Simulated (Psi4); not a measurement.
# Two attempts at Cl2 (chlorine)

Aim: a single-point energy of Cl2 (chlorine) at CISD/6-31+G* (Cartesian functions).

Program for the calculation: Psi4 1.11.

2 further runs of the same task are left out: 2 set aside as unsound or not needed.

**What is known from experiment.**

Molecular chlorine, $\mathrm{Cl_2}$: measured properties

Chlorine is a diatomic gas under ordinary conditions. The values below are compiled ones from reference works and describe the gaseous molecule.

Spectroscopy gives an equilibrium bond length of $0.1989\ \mathrm{nm}$ [7]. Another compilation has $1.99\ \text{Å}$ [2], and an old value from band spectra is $1.98\ \text{Å}$ [8]. The harmonic constant of the stretching vibration is listed as $559.7\ \mathrm{cm^{-1}}$ [2]. An older spectroscopic value of $564.9\ \mathrm{cm^{-1}}$ [7] is doubtful, since it lies above the usual harmonic constant of about $560\ \mathrm{cm^{-1}}$, and the observed fundamental is lower still.

The spectroscopic dissociation energy $D_0$ is $2.481\ \mathrm{eV}$ [7]. The bond dissociation energy at $298\ \mathrm{K}$, from thermochemical data, is $58.2\ \mathrm{kcal/mol}$ [5], or about $2.5\ \mathrm{eV}$; the same figure is also tabulated simply as the bond energy [6]. The value at $298\ \mathrm{K}$ is expected to exceed $D_0$ by about $0.04\ \mathrm{eV}$, because it includes the thermal enthalpy of the atoms and the molecule. A static calculation without spin-orbit coupling should give a well deeper than $D_0$ by roughly $0.1\ \mathrm{eV}$, about one third of it from zero-point energy and the rest from the spin-orbit lowering of the two free atoms.

The first ionization energy is given as $11.48 \pm 0.01\ \mathrm{eV}$ [1] and as $11.50\ \mathrm{eV}$ [2]. For the electron affinity there are two older values, $2.44\ \mathrm{eV}$ [13] and $2.5\ \mathrm{eV}$ [12]. Both are close to the accepted adiabatic affinity of about $2.4\ \mathrm{eV}$; the vertical affinity is much smaller, as the bond lengthens considerably in the anion.

The mean polarizability volume is $4.50\ \text{Å}^3$ from molar refraction [11]. Other compiled values are $4.6 \times 10^{-30}\ \mathrm{m^3}$ [10] and an older $46.1 \times 10^{-25}\ \mathrm{cm^3}$ [9], which agree with each other at about $4.6\ \text{Å}^3$.

The molar heat capacity of the gas at constant pressure is $34.13\ \mathrm{J\,K^{-1}\,mol^{-1}}$ at $288.15\ \mathrm{K}$ and $1\ \mathrm{atm}$ [4]. At constant volume it is $6.01\ \mathrm{cal\,K^{-1}\,mol^{-1}}$ at room temperature [3], slightly below the usual value of roughly $6.1$ in the same unit.

Sources

[1] a printed reference work, on ionization potentials of molecular species
[2] a printed reference work, on atomic polarizabilities and spectroscopic constants of diatomic molecules
[3] a printed reference work, on kinetic theory and specific heats of gases
[4] a printed reference work, on heat capacities of gases and energy equipartition
[5] a printed reference work, on bond dissociation energies of gaseous molecules
[6] a printed reference work, on lone pairs, electronegativity and diatomic bond energies
[7] a printed reference work, on molecular spectroscopy data for small molecules
[8] a printed reference work, on interatomic potentials and constants of diatomic molecules
[9] a printed reference work, on high-pressure gas chromatography with supercritical mobile phases
[10] a printed reference work, on induced dipole interactions and molecular polarizabilities
[11] a printed reference work, on dipole moments and polarizabilities of small molecules
[12] a printed reference work, on ionization and excitation processes in gas plasmas
[13] a printed reference work, on molecular dipole moments, polarizabilities and electron affinities

This is context; the session makes no direct comparison.

**1. The structure to begin with**

Cl2 has 2 atoms, charge 0, and is taken as a singlet. As SMILES, `ClCl`. Geometry: relaxed at GFN2-xTB.

Bond lengths: Cl1–Cl2 2.016 Å.

**2. First attempt**

File cl2.in:

```
memory 1.6 GB

molecule molecule1 {
  0 2
  Cl
  Cl 1 2.015612
  units angstrom
}

set {
  basis       6-31+G*
  freeze_core true
  scf_type    pk
}

e_tot = energy("cisd")
print_variables()
```

Launch:

```
$ psi4 -i cl2.in -o cl2.out -n 1
```

cl2.out:

```text
Psi4 1.11 release

qcelemental.exceptions.ValidationError: Inconsistent or unspecified chg/mult: sys chg: None, frag chg: [0.0], sys mult: None, frag mult: [2]

Printing out the relevant lines from the Psithon --> Python processed input file:
    from psi4.driver.wrapper_database import database, db, DB_RGT, DB_RXN
    from psi4.driver.wrapper_autofrag import auto_fragments
    psi4_io = core.IOManager.shared_object()
    core.set_memory_bytes(1600000000)

--> molecule1 = geometry("""
      0 2
      Cl
      Cl 1 2.015612
      units angstrom
    ""","molecule1")

!----------------------------------------------------------------------------------!
!                                                                                  !
!  Inconsistent or unspecified chg/mult: sys chg: None, frag chg: [0.0], sys mult: !
!     None, frag mult: [2]                                                         !
!                                                                                  !
!----------------------------------------------------------------------------------!

    Psi4 run time: 0:00:00.00
```

Run time: 1.2 s. Hardware: 1 thread of Intel Xeon 6975P-C (Granite Rapids), shared host; peak memory 0.13 GiB.

**3. Reading the log**

The input was rejected.

The telling line is `qcelemental.exceptions.ValidationError: Inconsistent or unspecified chg/mult: sys chg: None, frag chg: [0.0], sys mult: None, frag mult: [2]`. What is wrong: the spin state typed doesn't suit the molecule. To mend it: multiplicity 1 in place of 2.

**4. Second attempt**

File cl2.in:

```
memory 1600 MB

molecule geom {
  Cl
  Cl 1 2.015612
}

set basis 6-31+G*
set freeze_core true
set scf_type pk

e_tot, wfn = energy('cisd', return_wfn=True)
```

Launch:

```
$ psi4 -n 1 cl2.in cl2.out
```

cl2.out:

```text
[...]
  Running in d2h symmetry.
[...]
  Nuclear repulsion =   75.873835779718505
[...]
  Multiplicity = 1
[...]
  Nalpha       = 17
  Nbeta        = 17
[...]
    Number of basis functions: 46
[...]
   @RHF iter   1:  -918.90043161254493   -1.64483e-01   7.70883e-03 ADIIS/DIIS
[...]
   @RHF iter   9:  -918.91447079236082   -1.13687e-13   1.48788e-09 DIIS
[...]
    Orbital Energies [Eh]
    ---------------------
    Doubly Occupied:
       1Ag  -104.890633     1B1u -104.890631     2Ag   -10.621534
       2B1u  -10.621401     3Ag    -8.091436     3B1u   -8.091271
       1B2u   -8.086081     1B3u   -8.086081     1B3g   -8.086080
       1B2g   -8.086080     4Ag    -1.220691     4B1u   -1.022649
       5Ag    -0.595415     2B2u   -0.569377     2B3u   -0.569377
       2B3g   -0.451887     2B2g   -0.451887
[...]
  @RHF Final Energy:  -918.91447079236082
   => Energetics <=
    Nuclear Repulsion Energy =             75.8738357797185046
    One-Electron Energy =               -1420.7115876924553959
    Two-Electron Energy =                 425.9232811203760889
    Total Energy =                       -918.9144707923608166
[...]
 Multipole Moments:
 ------------------------------------------------------------------------------------
     Multipole            Electronic (a.u.)      Nuclear  (a.u.)        Total (a.u.)
 ------------------------------------------------------------------------------------
 L = 1.  Multiply by 2.5417464519 to convert [e a0] to [Debye]
 Dipole X            :          0.0000000            0.0000000            0.0000000
 Dipole Y            :          0.0000000            0.0000000            0.0000000
 Dipole Z            :          0.0000000            0.0000000            0.0000000
 Magnitude           :                                                    0.0000000
[...]
      * SCS-MP2 total energy:                 -919.169821432333
[...]
      * MP2 total energy:                     -919.175018130180
[...]
      * CISD total energy:                    -919.180150026619
[...]
```

Run time: 2.4 s. Hardware: 1 thread of Intel Xeon 6975P-C (Granite Rapids), shared host; peak memory 0.2 GiB.

**5. What came out**

Level: CISD/6-31+G* (Cartesian functions).

| quantity | value |
| --- | --- |
| total energy | -919.18015 Eh |
| HOMO energy (Hartree–Fock orbitals) | -12.30 eV |
| LUMO energy (Hartree–Fock orbitals) | 0.34 eV |
| HOMO–LUMO gap (Hartree–Fock orbitals) | 12.64 eV |
| correlation energy (10 core orbitals frozen) | -265.7 mEh |
